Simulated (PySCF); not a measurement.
**UHF/STO-3G run of PO (Phosphorus monoxide)**

What is the vertical ionisation energy of PO (Phosphorus monoxide) at UHF/STO-3G? Input form: a Python script.

The calculation is run with PySCF 2.14.0.

2 further runs of the same task are left out: 2 set aside as unsound or not needed. Runs told in other sessions of the task aren't counted.

**What is known from experiment.**

Q: How long is the bond?
A: Ultraviolet spectroscopy gives an equilibrium length $r_e = 1.4759$ Å [6]. An older compiled distance is $147.4$ pm [5]. Another old value, $1.449$ Å [4], is too short: it disagrees with the rotational constant below, whereas $1.4759$ Å fits it.

Q: What is the rotational constant?
A: For $^{31}\mathrm{P}^{16}\mathrm{O}$ in its $X\,^2\Pi$ ground state, the compiled $B_e$ is $0.7337$ cm$^{-1}$ [1].

Q: How far is the ground state split?
A: The two components of $X\,^2\Pi$ lie $223.8$ cm$^{-1}$ apart, an old value read from the heads of electronic bands [8].

Q: How strongly does PO bind an electron?
A: Compiled electron affinities of the neutral radical are $1.092$ eV [3] and $1.11$ eV [2], the latter being the older value. Spin-orbit coupling lowers neutral PO by half the doublet splitting, so a calculation without it overestimates the affinity by roughly $0.01$ eV on this account.

Q: How strong is the bond?
A: The compiled bond energy is $141$ kcal/mol [7]. Zero-point vibration takes up roughly $2$ kcal/mol of the well depth, so a static calculation should give a larger figure than a dissociation energy counted from the lowest vibrational level.

Sources

[1] a printed reference work, on spectroscopic constants of diatomic molecules
[2] a printed reference work, on molecular dipole moments, polarizabilities and electron affinities
[3] a printed reference work, on electron affinities of atoms and small molecules
[4] a printed reference work, on dissociation energies and lengths of chemical bonds
[5] a printed reference work, on bond energies and lengths of gaseous monoxides
[6] a printed reference work, on gas-phase molecular structures of inorganic molecules
[7] a printed reference work, on lone pairs, electronegativity and diatomic bond energies
[8] a printed reference work, on spectroscopic constants of diatomic molecules

The runs below aren't set against these values.

## (1) Starting point

PO: 2 atoms, total charge 0, spin state doublet. SMILES: `O=[P]`. The shape is that of a GFN2-xTB optimisation.

Bond lengths: O1–P2 1.455 Å.

## (2) The energy at UHF/STO-3G

The input, job.py:

```python
# Phosphorus monoxide
from pyscf import gto

mol = gto.M(
    atom=[
    ('O', (0.000000, 0.000000, 0.000000)),
    ('P', (0.000000, 0.000000, 1.455090)),
],
    charge=0,
    max_memory=1860,
    spin=1,
    basis='sto-3g',
    verbose=3,
)

mf = mol.UHF()
mf.conv_tol = 1e-10
mf.kernel()
if not mf.converged:
    mf = mf.newton().run(mf.mo_coeff, mf.mo_occ)

etot = mf.e_tot
print('E(%s) = %.9f' % ('HF', etot))
```

The run is started by

```
$ OMP_NUM_THREADS=1 python job.py
```

Log:

```text
converged SCF energy = -410.674858373789  <S^2> = 0.75403857  2S+1 = 2.0040345
E(HF) = -410.674858374
```

Run time: 0.79 s. Hardware: 1 thread of Arm Neoverse V1, shared host; peak memory 0.12 GiB.

## (3) The singlet cation

The input, start.xyz:

```xyz
2
OP
O      0.000000     0.000000     0.000000
P      0.000000     0.000000     1.455090
```

The input, run.py:

```python
from pyscf import gto, scf

mol = gto.M(
    atom='start.xyz',
    max_memory=1860,
    verbose=3,
    charge=1,
    basis='sto-3g',
)

mf = scf.RHF(mol)
mf.conv_tol = 1e-10
mf.kernel()
if not mf.converged:
    mf = mf.newton().run(mf.mo_coeff, mf.mo_occ)

e_tot = mf.e_tot
print('E = %.10f Eh' % e_tot)
```

The run is started by

```
$ OMP_NUM_THREADS=1 python run.py
```

Log:

```text
converged SCF energy = -410.498011487852
E = -410.4980114879 Eh
```

It took 0.68 s on 1 thread of Arm Neoverse V1, shared host; peak memory 0.099 GiB.

## (4) What came out

At UHF/STO-3G:

```
                                          quantity          value
                          doublet PO: total energy  -410.67486 Eh
                         doublet PO: dipole moment         1.52 D
    doublet PO: HOMO energy (highest over α and β)       -4.85 eV
     doublet PO: LUMO energy (lowest over α and β)        6.31 eV
                                  doublet PO: ⟨S²⟩          0.754
                      singlet cation: total energy  -410.49801 Eh
                       singlet cation: HOMO energy      -21.17 eV
                       singlet cation: LUMO energy       -4.75 eV
                     singlet cation: HOMO–LUMO gap       16.42 eV
vertical ionisation energy (to the singlet cation)       4.812 eV
```

**Reading.** The vertical ionisation energy comes to 4.81 eV (111 kcal/mol). In a minimal basis such a difference can be off by several eV, whatever the method.
